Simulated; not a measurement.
# Fe (bcc): from the first guess to the electronic structure, part 2 of 2

Aim: bring Fe (bcc) to zero pressure, then compute its bands, density of states and charges.

unnamed code; DFT HSE06, scalar-relativistic, plane waves, PAW (the target; the first runs use scalar-relativistic PBE). The steps go on from the part before.

## (7) Next volume: 12.216 Å³/atom

input.yaml reads:

```yaml
crystal:
  lattice:
    - [-1.4508364532, 1.4508364532, 1.4508364532]
    - [1.4508364532, -1.4508364532, 1.4508364532]
    - [1.4508364532, 1.4508364532, -1.4508364532]
  atoms:
    - { symbol: Fe, position: [0.0, 0.0, 0.0], spin: 3.37 }
basis:
  ecutwfc: 420
  ecutrho_ratio: 4
kpoints:
  mp_grid: { grid: [10, 10, 10] }
hamiltonian:
  xc: hse06
scf:
  occupations: { method: gaussian, width: 0.05 }
output:
  forces: true
  stress: true
  eigenvalues: true
  populations: true
magnetization:
  spin_polarized: true
```

The log of the run, shortened:

```text
Warning: output.stress: scf.convergence.dr2_threshold = 1e-7 eV (the SCF's general default) is looser than the 1e-10 eV advised for a printed stress (1e-10 eV for each atom of the cell: 1). What an SCF threshold leaves in a stress goes as its square root, and in the free energy as the [...]
Warning: output.stress: scf.exx.energy_threshold = 1e-6 eV is looser than the 1e-8 eV advised for a stress under a hybrid functional (1e-8 eV for each atom of the cell: 1). Every SCF of the exchange loop can meet its threshold on dr2 while the loop round them stops early: no threshold on [...]
Warning: RAYON_NUM_THREADS=4 ignored (pool sized by the plan → 4); use --threads N
[...]
Pseudopotentials: kind: paw
Pseudopotential: Fe, paw, valence charge 16, recommended cutoff 420 eV (normal), Fe.paw
Functional definition: HSE06
[...]
Crystal: 1 atoms, lattice volume = 12.216 Å³
Basis set: ecut = 420 eV, 225 PW (Γ), exchange–correlation on 36×36×36 points (8 copies of the dense FFT grid, shifted against one another)
Bands: 14, of which v1, the nominal top of the filled ones, is band 8 counted from 1 (7 counted from 0)
Symmetry: 48 space group operations
[...]
hybrid SCF converged: 3 outer / 16 inner (+19 warm-up), last move |dexx| = 7.33e-8 eV, tail = 1.88e-9 eV
Magnetization: 2.8100 μB (9.4050 up, 6.5950 down)
Absolute magnetization: 3.3168 μB (∫|ρ↑−ρ↓|, with the PAW one-centre terms)
Spin contamination: 0.2176 ħ² per cell (⟨S²⟩ above its minimum at these occupations)
Per-site moments (μB) at R_I (Å): [(3.0480540369806755, 1.036580510796363)]
Free energy (F): -4479.041820 eV
Frozen-core exchange: fock
[...]
E sigma→0 (E₀):  -4479.041683 eV
Entropy (-TS):   -0.000274 eV (-0.274 meV/atom)
Fermi energy:    17.310806 eV
[...]
--- Forces (eV/Å), atoms counted from 1 ---
  atom   1  Fe    -0.00000000     0.00000000     0.00000000
[...]
--- Stress (GPa, compression-positive) ---
       -0.050005      -0.000000       0.000000
        0.000000      -0.050005      -0.000000
        0.000000      -0.000000      -0.050005
  P = ⅓ Tr σ = -0.0500 GPa (-0.500 kbar)
--- Band table (eV; the first three rows and the last of 94) ---
  k-point 0 ↑: bands = ["-77.8103", "-42.2008", "-42.2008", "-42.2008", "7.8595", "12.1405", "12.1405", "12.1405", "13.2820", "13.2820", "41.8470", "41.8470", "41.8470", "47.0792"]
[...]
--- Löwdin populations: 1 site ---
  site symbol       q [e]    m [muB]
     0     Fe     15.7041     3.0263
  spilling = 0.018495 (of n_electrons = 16.000000)
```

It took 23 s on 4 threads of an Arm CPU, shared host; peak memory 1.2 GiB.

Read off: volume 12.216 Å³/atom, pressure -0.05 GPa, no gap, moments in the atoms' spheres Fe 3.05 μB.

## (8) The volume search in one table

```csv
step,level,mesh,relaxed,volume (Å³/atom),pressure (GPa)
2,PBE,10×10×10,nothing,11.820,-8.68
3,PBE,10×10×10,nothing,11.136,3.70
4,PBE,10×10×10,nothing,11.318,-0.11
5,HSE06,10×10×10,nothing,11.318,16.53
6,HSE06,10×10×10,nothing,12.566,-4.82
7,HSE06,10×10×10,nothing,12.216,-0.05
```

The cell before and after:

| cell as typed | before | after | change |
| --- | --- | --- | --- |
| a (Å) | 2.485 | 2.513 | +1.1 % |
| b (Å) | 2.485 | 2.513 | +1.1 % |
| c (Å) | 2.485 | 2.513 | +1.1 % |
| volume (Å³/atom) | 11.820 | 12.216 | +3.3 % |
| shortest distance (Å) | 2.485 | 2.513 | +1.1 % |
| space group | Im-3m | Im-3m | same |

## (9) A single point with the electronic structure

input.yaml reads:

```yaml
crystal:
  lattice:
    - [-1.4508364532, 1.4508364532, 1.4508364532]
    - [1.4508364532, -1.4508364532, 1.4508364532]
    - [1.4508364532, 1.4508364532, -1.4508364532]
  atoms:
    - { symbol: Fe, position: [0.0, 0.0, 0.0], spin: 3.35 }
basis:
  ecutwfc: 420
  ecutrho_ratio: 4
kpoints:
  mp_grid: { grid: [10, 10, 10] }
  band_path:
    path:
      - [[0.0, 0.0, 0.0], [0.5, -0.5, 0.5], [0.0, 0.0, 0.5], [0.0, 0.0, 0.0], [0.25, 0.25, 0.25], [0.5, -0.5, 0.5]]
      - [[0.25, 0.25, 0.25], [0.0, 0.0, 0.5]]
    npoints: 4
hamiltonian:
  xc: hse06
scf:
  occupations: { method: gaussian, width: 0.05 }
  n_extra_bands: 9
output:
  forces: true
  stress: true
  eigenvalues: true
  populations: true
  dos: { projected: true, de: 0.02 }
  bader: false
magnetization:
  spin_polarized: true
checkpoint:
  read: start.run
  write: ck
  compress: false
  write_wavefunctions: false
  write_every: 100000
```

start.run is the folder with the converged state of an earlier run on this cell.

The log of the run:

```text
Warning: output.stress: scf.convergence.dr2_threshold = 1e-7 eV (the SCF's general default) is looser than the 1e-10 eV advised for a printed stress (1e-10 eV for each atom of the cell: 1). What an SCF threshold leaves in a stress goes as its square root, and in the free energy as the threshold itself, and one threshold admits the most on a small cell: of the crystals measured, under no hybrid functional and no lock of the moments, on runs that ended without the residual-converged pass, on stresses that held no estimate of that error, the worst erred by over 100 MPa in a component at 1e-7 eV an atom and by under 5 at 1e-10. Set scf.convergence.dr2_threshold to 1e-10 eV or tighter. The threshold is an SCF's pass mark: one that does not reach it within its budget of iterations ends unconverged, or closes short of it on a stop that the run arms, and scf.convergence.dr2_threshold's page says what that costs each kind of run
Warning: output.stress: scf.exx.energy_threshold = 1e-6 eV is looser than the 1e-8 eV advised for a stress under a hybrid functional (1e-8 eV for each atom of the cell: 1). Every SCF of the exchange loop can meet its threshold on dr2 while the loop round them stops early: no threshold on dr2 bounds what that leaves in the stress. Set scf.exx.energy_threshold to 1e-8 eV or tighter. The threshold is the loop's pass mark: a loop that does not reach it within its budget of cycles ends unconverged, and scf.exx.energy_threshold's page has the law
Warning: checkpoint.read: spin seed differs: saved 99a2f2a88a3b…, current 02e3fafb6778…; the loaded state replaces the seed-built initial guess (but the starting_ns of a DFT+U solve that opens without the state's occupation matrices), so the run may converge into the producing seed's basin, or, where the symmetry group that follows from this deck's starting moments and starting_ns does not hold the saved magnetisation, lose that magnetisation at its first build. Where atoms have moved since the state was saved, this difference can also decide whether moments are moved with them. A self-consistent run of this deck without the state starts from its starting moments and, under a DFT+U term, its starting_ns
Warning: RAYON_NUM_THREADS=4 ignored (pool sized by the plan → 4); use --threads N
scf.n_extra_bands = 9 over 8 filled bands (N_el = 16.0): the run solves 17 bands
Engine: dft, aarch64-unknown-linux-gnu
[... 3 set-up lines as earlier in the session ...]
  parameter a = 0.25
  parameter omega = 0.11/bohr
  exchange = pbe_x - a*pbe_x_sr(omega) + a*exact_x_sr(omega)
  correlation = pbe_c
Crystal: 1 atoms, lattice volume = 12.216 Å³
Basis set: ecut = 420 eV, 225 PW (Γ), exchange–correlation on 36×36×36 points (8 copies of the dense FFT grid, shifted against one another)
Bands: 17, of which v1, the nominal top of the filled ones, is band 8 counted from 1 (7 counted from 0)
[... 2 set-up lines as earlier in the session ...]
Magnetic group: BNS 229.140 (UNI 1642), of the structure as read, at distance tolerance 2.3e-5 Å
k-points: 47 of 1000
Non-local potential: Fe, projectors of the file, l = 0: 3, l = 1: 2, l = 2: 3, l = 3: 1
PAW form: soft (Blöchl's): semilocal exchange-correlation on the pseudo side does not see the compensation charge
PAW frozen core: Fe, regenerated for the run's functional, and the local potential with it (the file was generated under x = pbe(κ = 0.804, μ = 0.2195149727645171), c = pbe(β = 0.06672455060314922))
PAW one-centre angular grid: Fe, 590 points (default); XC on 64 Gauss nodes
Initial density: read from a saved state, or passed on in memory by an earlier SCF of this step, an earlier step, the calling program or the single point that the run made first
Stability of the state it starts from, as read at its close in the collinear treatment: not read, because the functional holds exact exchange (a hybrid, or Hartree-Fock), whose exchange loop this test does not read (fock_operator); its run was given moments
Starting moments: Σ|m| = 3.35 μB on 1 of 1 site; this step starts from the density that it was given
Initial wavefunctions: pseudopotential atomic-orbital guess
Functional: x = pbe(κ = 0.804, μ = 0.2195149727645171) + 0.25 (exact − pbe) at short range (hse, ω = 0.20786987370883472 Å⁻¹), c = pbe(β = 0.06672455060314922); HSE06 as pw.x's `hse` composes it (authors' and Libxc's form: `xc: wpbeh`)
Exchange kernel: α = 0.2500, screened, ω = 0.2079 Å⁻¹, Wigner–Seitz truncation, v(0) = 1046.8266 eV·Å³, q-mesh 10×10×10, nearest image of the exchange supercell L = 25.13 Å, pair-density grid 12×12×12, without the augmentation charges, whose exchange is taken in its separable form by FFT convolution over the k-point mesh (sized by the pseudopotential files, 15×15×15 at the most), smooth part of the exact exchange by density-matrix convolution
Frozen-core exchange: fock
iter 1 solved again at ethr=3.07e-7 eV; its pass at ethr=1.00e-1 eV (dr2=4.91e-5 eV) is discarded
SCF iter   1: F=—  HF=-4478.984614 eV  |F-HF|=—  |Δ(HF+E_count)|=         —  Δρ=8.78e-3 (↑8.78e-3 ↓8.60e-3)  dr2=9.09e-3  dr2_m=8.42e-3  M=2.810 μB ∫|m|=3.236 μB  β_m=0.30  ethr=3.07e-7  ⟨swp⟩=5.1  Hψ=9381  notcnv=0
preconditioner: auto → none  [insulator: Δε(μ)=0.109 eV  Ē_g=23.438 eV  σ=0.050 eV  W_gap=0.82  n_scr=0 (ndim 8)  ℏωp=30.1 eV  f_vac=0.000  D(μ)=0.13/eV (n_scr^D=0)]
SCF iter   2: F=—  HF=-4479.029747 eV  |F-HF|=—  |Δ(HF+E_count)|=   4.51e-2  Δρ=4.50e-3 (↑4.50e-3 ↓4.43e-3)  dr2=5.17e-3  dr2_m=2.22e-3  M=2.810 μB ∫|m|=3.251 μB  β_m=0.53  ethr=3.07e-7  ⟨swp⟩=3.9  Hψ=3300  notcnv=0
SCF iter   3: F=—  HF=-4479.039244 eV  |F-HF|=—  |Δ(HF+E_count)|=   9.50e-3  Δρ=2.31e-3 (↑2.27e-3 ↓2.31e-3)  dr2=5.27e-4  dr2_m=5.83e-4  M=2.810 μB ∫|m|=3.286 μB  β_m=0.77  ethr=8.90e-8  ⟨swp⟩=4.3  Hψ=4358  notcnv=0
SCF iter   4: F=—  HF=-4479.040924 eV  |F-HF|=—  |Δ(HF+E_count)|=   1.68e-3  Δρ=1.28e-3 (↑1.28e-3 ↓1.13e-4)  dr2=1.67e-4  dr2_m=3.90e-5  M=2.810 μB ∫|m|=3.310 μB  β_m=0.58  ethr=4.29e-8  ⟨swp⟩=4.3  Hψ=4393  notcnv=0
SCF iter   5: F=—  HF=-4479.040948 eV  |F-HF|=—  |Δ(HF+E_count)|=   2.39e-5  Δρ=4.61e-4 (↑2.72e-4 ↓4.61e-4)  dr2=4.48e-5  dr2_m=1.08e-6  M=2.810 μB ∫|m|=3.313 μB  β_m=0.47  ethr=4.29e-8  ⟨swp⟩=3.9  Hψ=3985  notcnv=0
SCF iter   6: F=-4479.040934 eV  HF=-4479.040937 eV  |F-HF|=2.52e-6  |Δ(HF+E_count)|=   1.14e-5  Δρ=1.34e-4 (↑5.54e-5 ↓1.34e-4)  dr2=4.84e-6  dr2_m=1.83e-7  M=2.810 μB ∫|m|=3.314 μB  ethr=4.29e-8  ⟨swp⟩=2.5  Hψ=2681  notcnv=0
SCF 1 stopped early in 6 iterations: F = -4479.040934 eV  dr2 = 4.84e-6
hybrid outer 1: dexx = +6.996e-2 eV, tail = 2.67e-4 eV
Initial density: handed on by an earlier stage of this run
Initial wavefunctions: those handed on with the density
Exchange kernel: α = 0.2500, screened, ω = 0.2079 Å⁻¹, Wigner–Seitz truncation, v(0) = 1046.8266 eV·Å³, q-mesh 10×10×10, nearest image of the exchange supercell L = 25.13 Å, pair-density grid 12×12×12, without the augmentation charges, whose exchange is taken in its separable form by FFT convolution over the k-point mesh (sized by the pseudopotential files, 15×15×15 at the most), smooth part of the exact exchange by density-matrix convolution
Frozen-core exchange: fock
SCF iter   1: F=—  HF=-4479.041811 eV  |F-HF|=—  |Δ(HF+E_count)|=         —  Δρ=2.06e-4 (↑8.50e-5 ↓2.06e-4)  dr2=4.83e-6  dr2_m=1.15e-6  M=2.810 μB ∫|m|=3.315 μB  β_m=0.30  ethr=8.34e-6  ⟨swp⟩=2.4  Hψ=3268  notcnv=0
preconditioner: auto → none  [metal: Δε(μ)=0.070 eV  Ē_g=23.564 eV  σ=0.050 eV  W_gap=0.49  n_scr=0 (ndim 8)  ℏωp=30.1 eV  f_vac=0.000  D(μ)=0.22/eV (n_scr^D=0)]
iter 2 solved again at ethr=6.32e-10 eV; its pass at ethr=2.81e-8 eV (dr2=1.01e-7 eV) is discarded
SCF iter   2: F=—  HF=-4479.041817 eV  |F-HF|=—  |Δ(HF+E_count)|=   6.22e-6  Δρ=1.23e-4 (↑8.40e-5 ↓1.23e-4)  dr2=1.67e-7  dr2_m=1.13e-6  M=2.810 μB ∫|m|=3.315 μB  β_m=0.35  ethr=6.32e-10  ⟨swp⟩=3.0  Hψ=6227  notcnv=0  defer=10
SCF iter   3: F=—  HF=-4479.041818 eV  |F-HF|=—  |Δ(HF+E_count)|=   9.69e-7  Δρ=8.56e-5 (↑8.56e-5 ↓7.35e-5)  dr2=1.24e-7  dr2_m=6.15e-7  M=2.810 μB ∫|m|=3.315 μB  β_m=0.68  ethr=6.32e-10  ⟨swp⟩=3.5  Hψ=2951  notcnv=0
SCF iter   4: F=—  HF=-4479.041818 eV  |F-HF|=—  |Δ(HF+E_count)|=   5.37e-7  Δρ=4.95e-5 (↑3.18e-5 ↓4.95e-5)  dr2=5.04e-7  dr2_m=1.50e-8  M=2.810 μB ∫|m|=3.315 μB  β_m=0.63  ethr=6.32e-10  ⟨swp⟩=3.5  Hψ=3458  notcnv=0
SCF iter   5: F=—  HF=-4479.041818 eV  |F-HF|=—  |Δ(HF+E_count)|=   1.31e-7  Δρ=1.48e-5 (↑1.48e-5 ↓9.01e-6)  dr2=4.18e-8  dr2_m=1.50e-9  M=2.810 μB ∫|m|=3.315 μB  β_m=0.73  ethr=6.32e-10  ⟨swp⟩=3.0  Hψ=2725  notcnv=0
SCF iter   6: F=-4479.041818 eV  HF=-4479.041818 eV  |F-HF|=1.23e-10  |Δ(HF+E_count)|=   1.27e-8  Δρ=9.12e-7 (↑9.12e-7 ↓8.44e-7)  dr2=2.10e-10  dr2_m=1.49e-11  M=2.810 μB ∫|m|=3.315 μB  ethr=2.54e-10  ⟨swp⟩=2.5  Hψ=2687  notcnv=0
SCF 2 converged in 6 iterations: F = -4479.041818 eV  dr2 = 2.10e-10
  Residual-converged pass: ⟨swp⟩=3.0  Hψ=2842  notcnv=0  max |occ|·‖R‖ = 2.4e-6 eV (tolerance 2.4e-6 eV)  dr2=3.16e-10  dr2_m=9.57e-12  dr2_onsite=9.65e-11  max |Δocc| = 4.3e-11
hybrid outer 2: dexx = +4.656e-6 eV, tail = 2.93e-7 eV, Δε = 2.46e-2 eV (about 1.04e-3 eV left of the loop's levels)
Exchange kernel: α = 0.2500, screened, ω = 0.2079 Å⁻¹, Wigner–Seitz truncation, v(0) = 1046.8266 eV·Å³, q-mesh 10×10×10, nearest image of the exchange supercell L = 25.13 Å, pair-density grid 12×12×12, without the augmentation charges, whose exchange is taken in its separable form by FFT convolution over the k-point mesh (sized by the pseudopotential files, 15×15×15 at the most), smooth part of the exact exchange by density-matrix convolution
Frozen-core exchange: fock
SCF iter   1: F=—  HF=-4479.041820 eV  |F-HF|=—  |Δ(HF+E_count)|=         —  Δρ=1.26e-5 (↑1.26e-5 ↓8.63e-6)  dr2=2.46e-9  dr2_m=1.23e-8  M=2.810 μB ∫|m|=3.315 μB  β_m=0.30  ethr=9.16e-9  ⟨swp⟩=2.8  Hψ=3361  notcnv=0
preconditioner: auto → none  [metal: Δε(μ)=0.070 eV  Ē_g=23.566 eV  σ=0.050 eV  W_gap=0.49  n_scr=0 (ndim 8)  ℏωp=30.1 eV  f_vac=0.000  D(μ)=0.22/eV (n_scr^D=0)]
SCF iter   2: F=—  HF=-4479.041820 eV  |F-HF|=—  |Δ(HF+E_count)|=   9.89e-9  Δρ=1.10e-5 (↑1.10e-5 ↓9.63e-6)  dr2=3.12e-10  dr2_m=1.18e-8  M=2.810 μB ∫|m|=3.315 μB  β_m=0.65  ethr=7.50e-12  ⟨swp⟩=4.0  Hψ=3700  notcnv=0
SCF iter   3: F=-4479.041820 eV  HF=-4479.041820 eV  |F-HF|=1.67e-10  |Δ(HF+E_count)|=   4.17e-9  Δρ=3.83e-6 (↑3.83e-6 ↓2.67e-6)  dr2=1.01e-10  dr2_m=1.17e-9  M=2.810 μB ∫|m|=3.315 μB  ethr=1.44e-12  ⟨swp⟩=3.4  Hψ=2811  notcnv=0
SCF 3 converged in 3 iterations: F = -4479.041820 eV  dr2 = 1.01e-10
  Residual-converged pass: ⟨swp⟩=2.0  Hψ=2101  notcnv=0  max |occ|·‖R‖ = 2.3e-6 eV (tolerance 2.4e-6 eV)  dr2=1.01e-10  dr2_m=1.17e-9  dr2_onsite=8.53e-10  max |Δocc| = 4.7e-13
hybrid outer 3: dexx = +1.208e-8 eV, tail = 4.35e-9 eV, Δε = 5.24e-4 eV (about 1.13e-4 eV left of the loop's levels), ΔF = 3.43e-30 eV/Å (tail 1.40e-30)
NSCF: frozen V_eff on 26 k-points
this state was not tested for a lower state beside it, because the functional holds exact exchange (a hybrid, or Hartree-Fock), whose exchange loop this test does not read (fock_operator); the stability check (scf.self_checks: high) cannot read this state: a pseudopotential is PAW: the check reads norm-conserving sets alone
hybrid SCF converged: 3 outer / 15 inner (+0 warm-up), last move |dexx| = 1.21e-8 eV, tail = 4.35e-9 eV
Magnetization: 2.8100 μB (9.4050 up, 6.5950 down)
Absolute magnetization: 3.3168 μB (∫|ρ↑−ρ↓|, with the PAW one-centre terms)
Spin contamination: 0.2176 ħ² per cell (⟨S²⟩ above its minimum at these occupations)
Per-site moments (μB) at R_I (Å): [(3.0480504524661445, 1.036580510796363)]
Free energy (F): -4479.041820 eV
Frozen-core exchange: fock
Harris-Foulkes:  -4479.041820 eV  (|F-HF|=1.67e-10)
Internal energy: -4479.041545 eV  (E = F + TS)
E sigma→0 (E₀):  -4479.041683 eV
Entropy (-TS):   -0.000274 eV (-0.274 meV/atom)
Fermi energy:    17.310814 eV
--- Per-component energies (eV) ---
  E_band       = -283.582284
  E_kinetic    = 347.801361
  E_local      = -2153.803363  (includes V_loc(G=0)·N_el)
  E_nonlocal   = 223.059958
  E_hartree    = 901.299723
  E_xc         = -93.692057
  E_vxc        = -119.491112  (∫ρ·V_xc dr)
  E_exx        = -74.531388  (= α·E_x^exact, valence–valence)
  E_paw        = -1317.316602  (= ΣΔE_a)
  E_vpaw       = -234.685952  (= ΣTr[D̂ρ^β])
  E_aug_tail   = 0.000668  (compensation charges beyond the density's cutoff)
  E_ewald      = -2311.656126
  E_core_change = -0.203720  (= ΣΔE_core)
  E_smearing   = -0.000274  (= −TS)
  E_closure    = 0.000000  (closes the sum)
  Σ components = -4479.041820   (vs F -4479.041820, Δ=0.00e0)
--- Forces (eV/Å), atoms counted from 1 ---
  atom   1  Fe     0.00000000    -0.00000000     0.00000000
  max |Σ_I F_I| component: 3.29e-30 eV/Å
--- Stress (GPa, compression-positive) ---
       -0.050362       0.000000       0.000000
       -0.000000      -0.050362       0.000000
       -0.000000      -0.000000      -0.050362
  P = ⅓ Tr σ = -0.0504 GPa (-0.504 kbar)
--- Band table (eV; the first three rows and the last of 94) ---
  k-point 0 ↑: bands = ["-77.8103", "-42.2008", "-42.2008", "-42.2008", "7.8595", "12.1405", "12.1405", "12.1405", "13.2820", "13.2820", "41.8469", "41.8469", "41.8469", "47.0791", "47.0791", "48.9265", "48.9265"]
  k-point 1 ↑: bands = ["-77.8046", "-42.2338", "-42.2122", "-42.2012", "8.2986", "12.0466", "12.1465", "12.3510", "13.1993", "13.2935", "39.5868", "41.2480", "41.5932", "45.5830", "45.9409", "46.0382", "48.4683"]
  k-point 2 ↑: bands = ["-77.7895", "-42.3198", "-42.2422", "-42.2025", "9.4434", "11.8060", "12.2191", "12.9307", "13.1122", "13.3309", "35.1786", "39.3543", "41.1146", "42.3446", "44.5582", "46.6019", "50.1114"]
  k-point 46 ↓: bands = ["-73.0092", "-37.4278", "-37.4278", "-37.4278", "14.3637", "14.3637", "21.2520", "21.2520", "21.2520", "27.0617", "27.0617", "27.0617", "34.8441", "34.8441", "38.4081", "54.9982", "64.3874"]
--- Löwdin populations: 1 site ---
  site symbol       q [e]    m [muB]
     0     Fe     15.7041     3.0263
  spilling = 0.018495 (of n_electrons = 16.000000)
```

Wall time 2.1 min (4 threads of an Arm CPU, shared host); peak memory 1.2 GiB.

Read off: volume 12.216 Å³/atom, pressure -0.05 GPa, metallic, moments in the atoms' spheres Fe 3.05 μB.

Levels next to the Fermi level at the named points, in eV from the Fermi level:

```csv
point,filled,empty
Γ ↑,-5.17 -4.03 -4.03,
H ↑,-2.90 -2.90 -2.90,
N ↑,-3.96 -3.83 -2.61,0.29 6.50
P ↑,-5.71 -3.81 -3.81,
Γ ↓,-10.06,0.82 0.82 0.82
H ↓,-2.95 -2.95,3.94 3.94 3.94
N ↓,-4.11 -1.31 -0.66,3.28 3.78 4.25
P ↓,-2.06 -2.06 -2.06,3.86 3.86
```


Where fewer filled levels are listed, no further ones lie within 9 eV under the Fermi level in the band file.

Bands that cross the Fermi level on the path (counted from 0), with the number of crossings: 9 ↑: 3, 5 ↓: 3, 6 ↓: 4.

States per cell in windows of 1 eV (zero at the Fermi level), total and by projection:

```csv
from,to,up,down,Fe 3d,Fe 4s
-7,-6,1.01,0.08,0.89,0.18
-6,-5,1.25,0.11,1.24,0.11
-5,-4,1.16,0.18,1.19,0.14
-4,-3,1.41,0.28,1.55,0.12
-3,-2,0.28,0.30,0.48,0.07
-2,-1,0.09,0.84,0.72,0.06
-1,0,0.10,0.70,0.63,0.07
0,1,0.12,0.32,0.33,0.06
1,2,0.11,0.19,0.20,0.05
2,3,0.10,0.64,0.63,0.05
3,4,0.10,1.44,1.42,0.04
4,5,0.07,0.35,0.29,0.06
5,6,0.04,0.20,0.11,0.05
```

The projection uses the shells of the potentials' files: it has no valence p orbitals on Fe, so such weight is missing from the shares.

Spin moments on the atoms, as numbers (put along z; the direction is arbitrary without spin–orbit coupling):

```csv
atom,x (μB),y (μB),z (μB)
Fe1,0.00,0.00,3.05
```

## (10) Outcome

What follows sums up all 2 parts. Changes of volume or cell count from the first structure of part 1.

| quantity | value |
| --- | --- |
| space group | Im-3m (No. 229) |
| conventional cell | a = 2.902 Å, b = 2.902 Å, c = 2.902 Å, α = 90.00°, β = 90.00°, γ = 90.00° |
| volume | 12.216 Å³/atom |
| pressure | -0.05 GPa |
| gap | none (metal) |
| states at the Fermi level | about 0.6 per eV per cell |
| spin moments in spheres | Fe 3.05 μB |

What this shows: From the first run shown, the volume went from 11.82 to 12.22 Å³/atom (+3.3 %) in 6 runs, where the pressure is zero within 0.05 GPa. Only this one magnetic order is considered here. There is no gap at this level of theory. Measured lattice constant a of Fe: 2.866 Å (298 K; a printed reference work, textbook). This calculation gives 2.902 Å (+1.2 %). The calculation is for 0 K without zero-point motion. With a Hubbard U or exact exchange the result depends on the state in which the open shell ends, and a lower one can't be excluded. The program warned that the SCF threshold is loose for the stress of this hybrid run. For a metal under a hybrid functional this mesh is coarse.
